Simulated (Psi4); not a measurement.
# PBE/jun-cc-pVDZ (sweep point 2) run of SiH4 (silane)

Aim: the energy change on altering one bond length of SiH4 (silane) at PBE/jun-cc-pVDZ (sweep point 2), from 2 runs. Input form: a Python script.

The calculation is run with Psi4 1.11.

**What is known from experiment.**

All values here are for the gas-phase molecule and come from reference works, so they suit general comparison rather than fine tests. The Si–H bond length is given as 1.480 ± 0.005 Å [3], with 1.479 Å [1] and 1.481 Å [2] beside it.

The vibrational fundamentals include the symmetric stretch ν₁ (a₁) at 2187.0 cm⁻¹, the antisymmetric stretch ν₃ (t₂) at 2190.6 cm⁻¹ and the bend ν₄ (t₂) at 914.2 cm⁻¹ [7]. Anharmonicity puts the observed stretches roughly 80 cm⁻¹ below harmonic frequencies, far more than the gap between the two.

The standard enthalpy of formation of the gas is 34.3 kJ/mol [4]; another compilation gives 8.2 kcal/mol at 298.15 K [6], which is the same value within rounding. Relative to a static reaction energy from solid silicon and H₂, zero-point motion raises the enthalpy by about 20 kJ/mol, and thermal terms at room temperature lower it by about 10 kJ/mol.

The first ionisation energy is 11.00 ± 0.02 eV [10]. This corresponds to the adiabatic threshold; vertical ionisation lies more than 1 eV higher, because the cation distorts strongly from the tetrahedral shape.

For the Si 2p core level, Rydberg series limits in soft X-ray absorption lie at 107.2 eV (2p₃/₂) and 107.8 eV (2p₁/₂) [9]. The difference of 0.6 eV is the spin-orbit splitting. Photoelectron spectroscopy gives a Si 2p binding energy of 107.1 eV [12], slightly below both limits.

Gas-kinetic measurements give Arrhenius activation energies for hydrogen abstraction. For attack by CF₃ they are 4.9 kcal/mol with SiH₄ and 6.0 kcal/mol with SiD₄; for CH₃ they are 6.9 and 8.2 kcal/mol [8]. Deuteration thus raises the activation energy by 1.1 and 1.3 kcal/mol, in the direction expected from the lower zero-point energy of the Si–D bond. These are fitted rate parameters, not classical barrier heights.

The remaining values are less secure. The bend ν₂ (e) is listed at 974.6 cm⁻¹ [7], a little above the usual value of about 970 cm⁻¹. Stretching frequencies of 2180 cm⁻¹ (symmetric) and 2183 cm⁻¹ (antisymmetric) [1] are old and several cm⁻¹ too low. A formation enthalpy of 30.54 kJ/mol [5] is likewise an older figure, below the now usual 34 kJ/mol. The average dipole polarizability of 5.44 × 10⁻²⁴ cm³ [11] is unusually high, the usual value being about 4.8 × 10⁻²⁴ cm³.

Sources

[1] a printed reference work, on XH stretching frequencies of simple hydrides
[2] a printed reference work, on equilibrium geometries of small hydride molecules
[3] a printed reference work, on bond lengths and angles of inorganic molecules
[4] a printed reference work, on standard thermodynamic data of inorganic substances
[5] a printed reference work, on standard thermochemical data of inorganic and organic substances
[6] a printed reference work, on standard thermochemical properties of inorganic compounds
[7] a printed reference work, on vibrational frequencies of small polyatomic molecules
[8] a printed reference work, on gas-phase hydrogen abstraction by radicals from silanes
[9] a printed reference work, on synchrotron absorption and photoionization spectroscopy of molecules
[10] a printed reference work, on ionisation energies of gas-phase atoms and small molecules
[11] a printed reference work, on average electric dipole polarizabilities of molecules
[12] a printed reference work, on core-level binding energies from photoelectron spectroscopy

This is context; the session makes no direct comparison.

### 1 The molecule

The species is SiH4 (5 atoms), meant as a singlet with charge 0. As SMILES, `[SiH4]`. The coordinates come from a PBE0-D4/def2-TZVP relaxation.

Bond lengths: Si1–H2 1.485 Å, Si1–H3 1.485 Å, Si1–H4 1.485 Å, Si1–H5 1.485 Å. Angles: H2–Si1–H3 109.5°, H2–Si1–H4 109.5°, H2–Si1–H5 109.5°, H3–Si1–H4 109.5°, H3–Si1–H5 109.5°, H4–Si1–H5 109.5°.

### 2 The energy at PBE/jun-cc-pVDZ (sweep point 2)

Input file job.py:

```python
import psi4

psi4.set_memory(1600000000)
psi4.set_num_threads(1)
psi4.set_output_file('h4si.out', False)

m = psi4.geometry("""
0 1
Si     0.000000     0.000000    -0.000100
H      0.967600    -0.688400     0.890900
H     -1.331000     0.044900     0.656000
H     -0.105100    -0.740300    -1.282600
H      0.468500     1.383800    -0.264200
symmetry c1
""")

psi4.set_options({
    'basis': 'jun-cc-pVDZ',
    'puream': True,
    'scf_type': 'pk',
    'dft_radial_points': 99,
    'dft_spherical_points': 590,
})

energy_value = psi4.energy("pbe")
print(f'pbe energy: {energy_value:.10f} Eh')
```

The run is started by

```bash
$ python job.py
```

h4si.out:

```text
[...]
  Running in c1 symmetry.
[...]
  Nuclear repulsion =   21.270588269772578
[...]
  Multiplicity = 1
[...]
  Nalpha       = 9
  Nbeta        = 9
[...]
    Number of basis functions: 42
[...]
   @RKS iter   1:  -291.64783079580684   -2.84332e-01   5.77350e-03 DIIS/ADIIS
[...]
   @RKS iter   6:  -291.70478280369923   -3.19062e-09   1.53468e-07 DIIS
[...]
    Orbital Energies [Eh]
    ---------------------
    Doubly Occupied:
       1A    -65.422809     2A     -5.058483     3A     -3.469330
       4A     -3.469330     5A     -3.469330     6A     -0.495106
       7A     -0.311366     8A     -0.311349     9A     -0.311333
[...]
  @RKS Final Energy:  -291.70478280369923
   => Energetics <=
    Nuclear Repulsion Energy =             21.2705882697725777
    One-Electron Energy =                -445.5845899793649778
    Two-Electron Energy =                 154.7919758126651573
    DFT Exchange-Correlation Energy =     -22.1827569067720027
    Empirical Dispersion Energy =           0.0000000000000000
    VV10 Nonlocal Energy =                  0.0000000000000000
    Total Energy =                       -291.7047828036992314
[...]
 Multipole Moments:
 ------------------------------------------------------------------------------------
     Multipole            Electronic (a.u.)      Nuclear  (a.u.)        Total (a.u.)
 ------------------------------------------------------------------------------------
 L = 1.  Multiply by 2.5417464519 to convert [e a0] to [Debye]
 Dipole X            :         -0.0000012            0.0000000           -0.0000012
 Dipole Y            :         -0.0000069            0.0000000           -0.0000069
 Dipole Z            :         -0.0005805            0.0004094           -0.0001711
 Magnitude           :                                                    0.0001712
[...]
```

On the terminal:

```text
pbe energy: -291.7047828037 Eh
```

Wall time 5.7 s (1 thread of AMD EPYC 7R43 (Zen 3), shared host); peak memory 0.65 GiB.

### 3 The distorted shape, same level

Input file h4si.py:

```python
import psi4

psi4.set_memory(1600000000)
psi4.set_num_threads(1)
psi4.set_output_file('run.log', False)

m = psi4.geometry("""
Si     0.665497    -0.022450    -0.328148
H      1.633097    -0.710850     0.562852
H     -1.331000     0.044900     0.656000
H      0.560397    -0.762750    -1.610648
H      1.133997     1.361350    -0.592248
symmetry c1
""")

options = {'basis': 'jun-cc-pVDZ', 'reference': 'rks', 'puream': True, 'scf_type': 'pk', 'dft_radial_points': 99, 'dft_spherical_points': 590}
psi4.set_options(options)

E = psi4.energy("pbe", molecule=m)
print('E =', round(E, 9))
```

The run is started by

```bash
$ python h4si.py
```

run.log:

```text
[...]
  Running in c1 symmetry.
[...]
  Nuclear repulsion =   19.471059208441027
[...]
  Multiplicity = 1
[...]
  Nalpha       = 9
  Nbeta        = 9
[...]
    Number of basis functions: 42
[...]
   @RKS iter   1:  -291.56887154499015   -3.14493e-01   6.24659e-03 ADIIS/DIIS
[...]
   @RKS iter   8:  -291.63958952685834   -8.80414e-09   2.51178e-07 DIIS
[...]
    Orbital Energies [Eh]
    ---------------------
    Doubly Occupied:
       1A    -65.461741     2A     -5.090841     3A     -3.503943
       4A     -3.501168     5A     -3.501167     6A     -0.494076
       7A     -0.324586     8A     -0.324566     9A     -0.256757
[...]
  @RKS Final Energy:  -291.63958952685834
   => Energetics <=
    Nuclear Repulsion Energy =             19.4710592084410266
    One-Electron Energy =                -441.6549428205873937
    Two-Electron Energy =                 152.6102685413676170
    DFT Exchange-Correlation Energy =     -22.0659744560796156
    Empirical Dispersion Energy =           0.0000000000000000
    VV10 Nonlocal Energy =                  0.0000000000000000
    Total Energy =                       -291.6395895268583445
[...]
 Multipole Moments:
 ------------------------------------------------------------------------------------
     Multipole            Electronic (a.u.)      Nuclear  (a.u.)        Total (a.u.)
 ------------------------------------------------------------------------------------
 L = 1.  Multiply by 2.5417464519 to convert [e a0] to [Debye]
 Dipole X            :          0.9168743           -0.5448509            0.3720234
 Dipole Y            :         -0.0309498            0.0183801           -0.0125697
 Dipole Z            :         -0.4524937            0.2689864           -0.1835073
 Magnitude           :                                                    0.4150113
[...]
```

Standard output:

```text
E = -291.639589527
```

Wall time 6.6 s (1 thread of AMD EPYC 7R43 (Zen 3), shared host); peak memory 0.65 GiB.

### 4 Summary of results

At PBE/jun-cc-pVDZ (sweep point 2):

| quantity | value |
| --- | --- |
| first shape: total energy | -291.70478 Eh |
| first shape: dipole moment | 0.00 D |
| first shape: HOMO energy | -8.47 eV |
| first shape: LUMO energy | -0.22 eV |
| first shape: HOMO–LUMO gap | 8.25 eV |
| distorted shape: total energy | -291.63959 Eh |
| distorted shape: dipole moment | 1.05 D |
| distorted shape: HOMO energy | -6.99 eV |
| distorted shape: LUMO energy | -2.43 eV |
| distorted shape: HOMO–LUMO gap | 4.56 eV |
| energy change with the Si1–H3 bond stretched from 1.485 to 2.227 Å | 1.774 eV |

**Reading.** With the Si1–H3 bond stretched from 1.485 to 2.227 Å the energy rises by 1.77 eV (41 kcal/mol). The first shape isn't relaxed at this level, so the change isn't measured from a minimum.
